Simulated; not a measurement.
**SiF2: a ladder of functionals and wavefunction methods**

Aim: compute SiF2 with functionals from several rungs and with coupled cluster. The yardstick is the atomisation energy at the CCSD(T) limit.

Method: functionals in def2-TZVPP, the program's frozen cores in correlated methods; program: unnamed code, Gaussian basis.

Levels to be run: LDA (SPW92), PBE-D4, revPBE-D4, BLYP-D4, r2SCAN-D4, B97M-V, PBE0-D4, B3LYP-D4, r2SCANh-D4, r2SCAN0-D4, HSE06-D4, BHLYP-D4, CAM-B3LYP-D4, LC-ωPBE, ωB97X-V, ωB97M-V, B2PLYP, PBE-QIDH; CCSD(T)/def2-SVP; CCSD(T)/def2-TZVPP; CCSD(T)/def2-QZVPP; extrapolation to the limit; RPA on PBE.

## 1. The relaxed structure

All runs share one geometry, relaxed beforehand with PBE0-D4 in a triple-zeta def2 set.

3 atoms, charge 0, spin multiplicity 1.

Atoms are counted from 1 here; the program's logs count them from 0.

Bond lengths: F1–Si2 1.601 Å, Si2–F3 1.601 Å. Angles: F1–Si2–F3 100.6°.

## 2. LDA

This LDA is Slater exchange with PW92 correlation.

in.yaml

```yaml
crystal:
  periodic: [false, false, false]
  atoms:
    - {symbol: F, position_ang: [0.166332, 1.246764, 0.229357]}
    - {symbol: Si, position_ang: [-0.594911, -0.046399, -0.330074]}
    - {symbol: F, position_ang: [0.428580, -1.200354, 0.100717]}
basis:
  gaussian: {orbitals: def2-TZVPP}
hamiltonian: {xc: lda}
output: {orbitals: {seedname: orbitals}}
```

Further steps of the session: PBE-D4 (GGA); revPBE-D4 (GGA); BLYP-D4 (GGA); r2SCAN-D4 (meta-GGA); B97M-V (meta-GGA); PBE0-D4 (hybrid); B3LYP-D4 (hybrid); r2SCANh-D4 (hybrid); r2SCAN0-D4 (hybrid); HSE06-D4 (hybrid); BHLYP-D4 (hybrid); CAM-B3LYP-D4 (range-separated); LC-ωPBE-D4 (range-separated); ωB97X-V (range-separated); ωB97M-V (range-separated); B2PLYP (double hybrid); PBE-QIDH (double hybrid); CCSD(T) in def2-SVP; CCSD(T) in def2-TZVPP; CCSD(T) in def2-QZVPP; RPA on PBE orbitals.

Q: Predict the results of all the runs planned. Wanted: atomisation energy, CCSD(T)/CBS; farthest beyond LDA; mean size of error, GGA; mean size of error, meta-GGA; mean size of error, hybrid; mean size of error, range-separated; mean size of error, double hybrid; gap, smallest and largest; T1 diagnostic.

The runs gave:

```
                               quantity                                      value
        atomisation energy, CCSD(T)/CBS                                  12.959 eV
    functionals within 0.065 eV (0.5 %)             BLYP-D4, CAM-B3LYP-D4, ωB97M-V
                    farthest beyond LDA                       BHLYP-D4 (-0.921 eV)
                mean size of error, GGA                                   0.162 eV
           mean size of error, meta-GGA                                   0.177 eV
             mean size of error, hybrid                                   0.538 eV
    mean size of error, range-separated                                   0.111 eV
      mean size of error, double hybrid                                   0.342 eV
              gap, smallest and largest  4.09 eV (LDA (SPW92)), 11.12 eV (LC-ωPBE)
                          T1 diagnostic                                     0.0149
triples share of the correlation energy                                      3.0 %
```

LDA overbinds by 1.951 eV (15 %). PBE-D4 misses by +0.106 eV. Double hybrids carry the basis error of their MP2 part in triple zeta, and no dispersion term here, so their miss is partly the set-up's. By mean error the best rung here is range-separated (0.111 eV) and the worst beyond LDA is hybrid (0.538 eV). The mean of the hybrids holds BHLYP, with half exact exchange. RPA and LDA stand outside this count. Misses under about 0.065 eV are within the doubt on the reference itself, which lacks core-valence correlation, relativity and higher excitations. Hartree-Fock recovers 71 % of the binding; the rest is correlation. CCSD(T) in def2-SVP is off by -1.433 eV, worse than the median functional, from the basis alone. The gap grows from 4.1 to 11.1 eV across the functionals, mostly with the share of exact exchange.

**Sources of the measured values.**

The species is the free difluorosilylene molecule, with a singlet ground state, X ¹A₁. All values are taken from reference works.

Geometry offers the most direct comparison. Microwave spectroscopy gives an equilibrium Si–F distance of 1.590 Å and an equilibrium F–Si–F angle of 100.8° [5], which correspond to the minimum of a calculated potential surface. The effective r₀ angle is 101.0° [4]. The rotational constants A₀ = 1.021, B₀ = 0.294 and C₀ = 0.228 cm⁻¹ [4] belong to the ground vibrational level, so constants computed from a static geometry differ from them by vibrational averaging.

For the gas, the symmetric stretch is given as 853 cm⁻¹ and the bend as 344 cm⁻¹ [3]. A second compilation puts the bend at 345 cm⁻¹, listed with matrix data but possibly from gas-phase work, and the symmetric and antisymmetric stretches of the matrix-isolated molecule at 851.5 and 864.6 cm⁻¹ [2]. These are observed fundamentals. Harmonic frequencies should lie above them, by roughly 10 cm⁻¹ for the stretches and less for the bend. The matrix values also contain a shift due to the host, which a calculation on the free molecule leaves out.

The electric dipole moment of the singlet is 1.23 ± 0.02 D [1].

Two excited states have r₀ structures from electronic spectroscopy. The triplet ³B₁ has a bond length of 1.586 Å and an angle of 113.1°, and the singlet ¹B₁ has 1.601 Å and 115.9° [3]. The origin T₀₀ of the triplet lies 26319.478 cm⁻¹ above the ground state [3]. It connects the lowest vibrational levels of the two states, so its counterpart is the adiabatic energy difference corrected for the change in zero-point energy, not the vertical excitation energy. The singlet A ¹B₁ is excited from the ground state at 225 nm in laser-induced fluorescence on fluorine-containing plasmas [6]. That wavelength marks a vibronic transition and is likewise no measure of the vertical energy.

The enthalpy of formation is much less settled. The values for the gas are −638 ± 6 kJ/mol at 298 K [9], −619 ± 17 kJ/mol from tensimetric work [7], −587.85 kJ/mol [8] and −582 kJ/mol from transpiration measurements [7]. The first two agree within their uncertainties. The last two are older values and carry less weight. With 56 kJ/mol between the extremes, the set can expose a gross error in a computed enthalpy but cannot rank good methods.

The first ionisation energy of 11.29 ± 0.1 eV, from retarding-potential-difference electron impact [10], is an old threshold. Later values are lower, near 10.8 eV, and it is a poor target for calculation.

Sources

[1] a printed reference work, on gas-phase electric dipole moments of inorganic molecules
[2] a printed reference work, on vibrational frequencies of triatomic metal halides
[3] a printed reference work, on spectroscopy of triatomic heavy carbene analogs
[4] a printed reference work, on rotational constants and geometry of small molecules
[5] a printed reference work, on gas-phase molecular structures of inorganic molecules
[6] a printed reference work, on laser-induced fluorescence detection of plasma species
[7] a printed reference work, on structures and heats of formation of silylenes
[8] a printed reference work, on thermochemical and exergy tables of inorganic chemicals
[9] a printed reference work, on enthalpies of formation of free radicals
[10] a printed reference work, on ionization and appearance potentials of silicon compounds

Time and hardware: 21 of the runs behind this (inputs of 3 atoms) took 0.3 to 9 s of wall time each (median 1.1 s), on 2 threads (processor not recorded). For example: CCSD(T)/def2-SVP single point, 0.3 s; BHLYP-D4/def2-TZVPP single point, 0.7 s; CAM-B3LYP-D4/def2-TZVPP single point, 0.8 s; r2SCANh-D4/def2-TZVPP single point, 1.4 s; r2SCAN-D4/def2-TZVPP single point, 2 s; CCSD(T)/def2-QZVPP single point, 9 s. The times give a sense of scale, and aren't a controlled comparison. The program was a development build.
